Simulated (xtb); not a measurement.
# HS (SMILES [SH]) at GFN2-xTB

Wanted: a structure relaxation of HS. 

The calculation is run with xtb 6.7.1 later snapshot.

1 further run of the same task is left out (set aside as unsound or not needed).

## Step 1: The molecule

HS has 2 atoms, charge 0, and is taken as a doublet. SMILES: `[SH]`. The shape is that of a PBE0-D4/def2-TZVP optimisation. The run starts from this shape.

Bond lengths: S1–H2 1.346 Å.

## Step 2: A geometry optimisation at GFN2-xTB

Contents of geom.xyz:

```xyz
2
start
S      0.57456000    -0.18781000     0.29546000
H     -0.57456000     0.18781000    -0.29546000
```

Run with:

```console
$ xtb geom.xyz --uhf 1 --gfn 2 -o vtight > geom.out 2> xtb.err
```

**Question.** What will come out? Wanted: total energy at the end; dipole moment; HOMO energy; LUMO energy; bond length; dispersion energy; mean polarisability.

Answer, from the run:

At GFN2-xTB:

```
                      quantity         value
       total energy at the end   -3.70287 Eh
                 dipole moment        1.46 D
   HOMO energy (partly filled)     -11.17 eV
                   LUMO energy      -4.53 eV
                   bond length       1.331 Å
             dispersion energy  -0.40 kJ/mol
mean polarisability (D4 model)    22.2 bohr³
```

At the final geometry: Bond lengths: S1–H2 1.331 Å. The optimisation took 4 steps and changed the energy by -0.002 eV.

**Sources of the measured values.**

HS is a diatomic radical with a single S–H σ bond and an unpaired electron in a π orbital that is essentially a sulfur 3p lone-pair orbital. All values here are taken from reference works.

The ground-state bond length is 1.341 Å [9], in line with the usual equilibrium distance. The harmonic frequency of the same state is 2697.0 cm⁻¹ [9]; this is an older value, and later measurements run from about the same figure to some 15 cm⁻¹ above it. The bond dissociation energy D₀ is given as 3.53 eV [8], which is low against the usual value of about 3.6 eV. As a D₀, it is smaller than the well depth of a calculated potential curve by the zero-point energy, about 0.17 eV.

The bond is only weakly polar, with a dipole moment of 0.758 D [7].

Removing an electron from the π shell takes 10.4219 ± 0.0004 eV [4]. Adding one fills that shell and gives closed-shell HS⁻; the electron affinity is listed as 2.319 ± 0.01 eV [5] and as 2.314 eV [6], a difference that lies within the uncertainty of the first.

For the gas-phase enthalpy of formation, the values are 143.0 ± 0.8 kJ/mol at 298 K [3], 138.5 ± 8 kJ/mol at 298 K [2] and 145 ± 20 kJ/mol [1]. They span 6.5 kJ/mol and agree within their uncertainties, the first being much the most tightly bounded.

Sources

[1] a printed reference work, on thermochemical and electrochemical data tables
[2] a printed reference work, on heats of formation of free radicals
[3] a printed reference work, on enthalpies of formation of free radicals
[4] a printed reference work, on ionisation energies of gas-phase atoms and small molecules
[5] a printed reference work, on electron affinities from negative-ion charge transfer reactions
[6] a printed reference work, on electron affinities and ionization of atoms and molecules
[7] a printed reference work, on electric dipole moments of small molecules
[8] a printed reference work, on spectroscopic constants of diatomic molecules
[9] a printed reference work, on ab initio calculations of small molecule properties

The xtb run behind this (2 atoms in its input) took 0.03 s (wall time) on one thread of Arm Neoverse N1. The host was shared, so the time is rough.
